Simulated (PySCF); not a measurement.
# PBE0/def2-SVPD run of Cu2 (SMILES [Cu][Cu])

What is the vertical singlet–triplet gap of Cu2 at PBE0/def2-SVPD? The job is set up through a Python script.

Program for the calculation: PySCF 2.14.0.

9 further runs of the same task are left out: 3 that didn't finish, 6 set aside as unsound or not needed.

**Experimental background.**

The values below describe the free Cu₂ molecule and are all taken from reference works. The spectroscopic constants refer to its ¹Σg⁺ ground state.

Supersonic beam spectroscopy, applied to dimers in a jet, gives a first ionisation potential of 7.894 ± 0.015 eV [2]. A second compilation lists 7.90 eV [1], the same within that uncertainty. The jet work also gives a harmonic stretching frequency of 266.1 cm⁻¹ [2]. Compiled spectroscopic data put ωe at 266.4 cm⁻¹ [6], while another value from gas-phase spectroscopy is 264.55 cm⁻¹ [3]. These three frequencies span just under 2 cm⁻¹.

Optical spectroscopy of the gas-phase dimer gives an equilibrium bond length of 2.220 Å [2]. A compiled distance of 4.19 a.u. [7] agrees with this to within 0.01 Å. Another compilation has 2.21 Å [6], slightly below the usual 2.22 Å and possibly truncated, so 2.220 Å is the better reference.

High-temperature mass spectrometry gives a dissociation energy D₀ of 2.04 eV, corrected to 0 K with partition functions [3]. Compiled bond energies of 46 kcal/mol [4] and 45 ± 2 kcal/mol [5] correspond to about 2.0 eV, and the mass-spectrometric result lies right at the upper limit of the range quoted for the latter. A well depth Dₑ calculated with fixed nuclei should be compared with D₀ only after subtracting the zero-point energy of the stretch, about 0.02 eV.

Thermochemical tables give a standard enthalpy of formation of 484.2 kJ/mol for the gaseous dimer [8]. This is measured from solid copper, so it combines the cost of vaporising two atoms with the energy regained when they bind, and is not itself a bond energy.

Sources

[1] a printed reference work, on ionic radii, ionisation potentials and electron affinities
[2] a printed reference work, on bond lengths and energies of transition metal dimers
[3] a printed reference work, on spectroscopic constants of transition-metal dimer molecules
[4] a printed reference work, on lone pairs, electronegativity and diatomic bond energies
[5] a printed reference work, on relativistic effects in heavy metal hydrides and dimers
[6] a printed reference work, on molecular orbitals and spectroscopic parameters of dimers
[7] a printed reference work, on real-space finite-difference calculations of diatomic molecules
[8] a printed reference work, on standard thermodynamic properties of inorganic substances

This is context; the session makes no direct comparison.

## Step 1: The structure to begin with

Cu2: 2 atoms, total charge 0, spin state singlet. SMILES: `[Cu][Cu]`. The bond length is the measured one.

Bond lengths: Cu1–Cu2 2.220 Å.

## Step 2: The energy at PBE0/def2-SVPD

Contents of run.py:

```python
from pyscf import gto, dft

mol = gto.Mole()
mol.atom = '''
Cu     0.000000     0.000000     0.000000
Cu     0.000000     0.000000     2.219700
'''
mol.verbose = 3
mol.basis = 'def2-svpd'
mol.max_memory = 1860
mol.charge = 0
mol.build()

calc0 = dft.RKS(mol)
calc0.xc = 'pbe0'
calc0.grids.level = 5
calc0.conv_tol = 1e-10
calc0.kernel()
if not calc0.converged:
    calc0 = calc0.newton().run(calc0.mo_coeff, calc0.mo_occ)

e_final = calc0.e_tot
print('E(%s) = %.9f' % ('PBE0', e_final))
```

Run with:

```bash
OMP_NUM_THREADS=1 python run.py
```

Output:

```text
converged SCF energy = -3280.05910754216
E(PBE0) = -3280.059107542
```

It took 6 s on 1 thread of Arm Neoverse V1, shared host; peak memory 0.32 GiB.

## Step 3: The triplet, same level

Contents of run.py:

```python
from pyscf import gto, dft

mol = gto.M(
    atom='Cu 0.000000 0.000000 0.000000; Cu 0.000000 0.000000 2.219700',
    max_memory=1860,
    spin=2,
    verbose=4,
    basis='def2-svpd',
    charge=0,
)

mf = dft.UKS(mol, xc='pbe0')
mf.conv_tol = 1e-10
mf.grids.level = 5
mf.kernel()
if not mf.converged:
    mf = mf.newton().run(mf.mo_coeff, mf.mo_occ)

e_tot = mf.e_tot
print('Final energy', e_tot)
```

Run with:

```bash
OMP_NUM_THREADS=1 python run.py
```

Output:

```text
PySCF version 2.14.0

[INPUT] num. atoms = 2
[INPUT] num. electrons = 58
[INPUT] charge = 0
[INPUT] spin (= nelec alpha-beta = 2S) = 2
[INPUT] symmetry False subgroup None
[INPUT] Mole.unit = angstrom
[INPUT] Symbol           X                Y                Z      unit          X                Y                Z       unit  Magmom
[INPUT]  1 Cu     0.000000000000   0.000000000000   0.000000000000 AA    0.000000000000   0.000000000000   0.000000000000 Bohr   0.0
[INPUT]  2 Cu     0.000000000000   0.000000000000   2.219700000000 AA    0.000000000000   0.000000000000   4.194625078697 Bohr   0.0

nuclear repulsion = 200.494676930991
number of shells = 24
number of NR pGTOs = 152
number of NR cGTOs = 68
basis = def2-svpd
ecp = {}

[... 34 lines left out ...]
[... the frontier-level lines of each cycle are left out ...]
[... 11 lines left out ...]
[... 11 lines left out ...]
[... 11 lines left out ...]
[... 11 lines left out ...]
[... 11 lines left out ...]
[... 5 lines left out ...]

cycle= 12 E= -3279.9911525454  delta_E= -3.31e-09  |g|= 6.31e-06  |ddm|= 0.000274


cycle= 13 E= -3279.99115254593  delta_E= -5.32e-10  |g|= 5.43e-07  |ddm|= 0.000157


cycle= 14 E= -3279.99115254593  delta_E= 6.37e-12  |g|= 5.93e-07  |ddm|= 4.12e-06


Extra cycle  E= -3279.99115254593  delta_E= -3.64e-12  |g|= 1.59e-06  |ddm|= 2.41e-06
converged SCF energy = -3279.99115254593  <S^2> = 2.0039104  2S+1 = 3.0026058
Final energy -3279.991152545929
```

Run time: 13 s. Hardware: 1 thread of Arm Neoverse V1, shared host; peak memory 0.34 GiB.

## Step 4: Results

Level: PBE0/def2-SVPD.

| quantity | value |
| --- | --- |
| singlet: total energy | -3280.05911 Eh |
| singlet: dipole moment | 0.00 D |
| singlet: HOMO energy | -5.35 eV |
| singlet: LUMO energy | -1.82 eV |
| singlet: HOMO–LUMO gap | 3.53 eV |
| triplet: total energy | -3279.99115 Eh |
| triplet: dipole moment | 0.00 D |
| triplet: HOMO energy (highest over α and β) | -3.81 eV |
| triplet: ⟨S²⟩ | 2.004 |
| vertical energy of the triplet above the singlet | 1.849 eV |

**Reading.** At this shape the triplet lies 1.85 eV (43 kcal/mol) above the singlet.
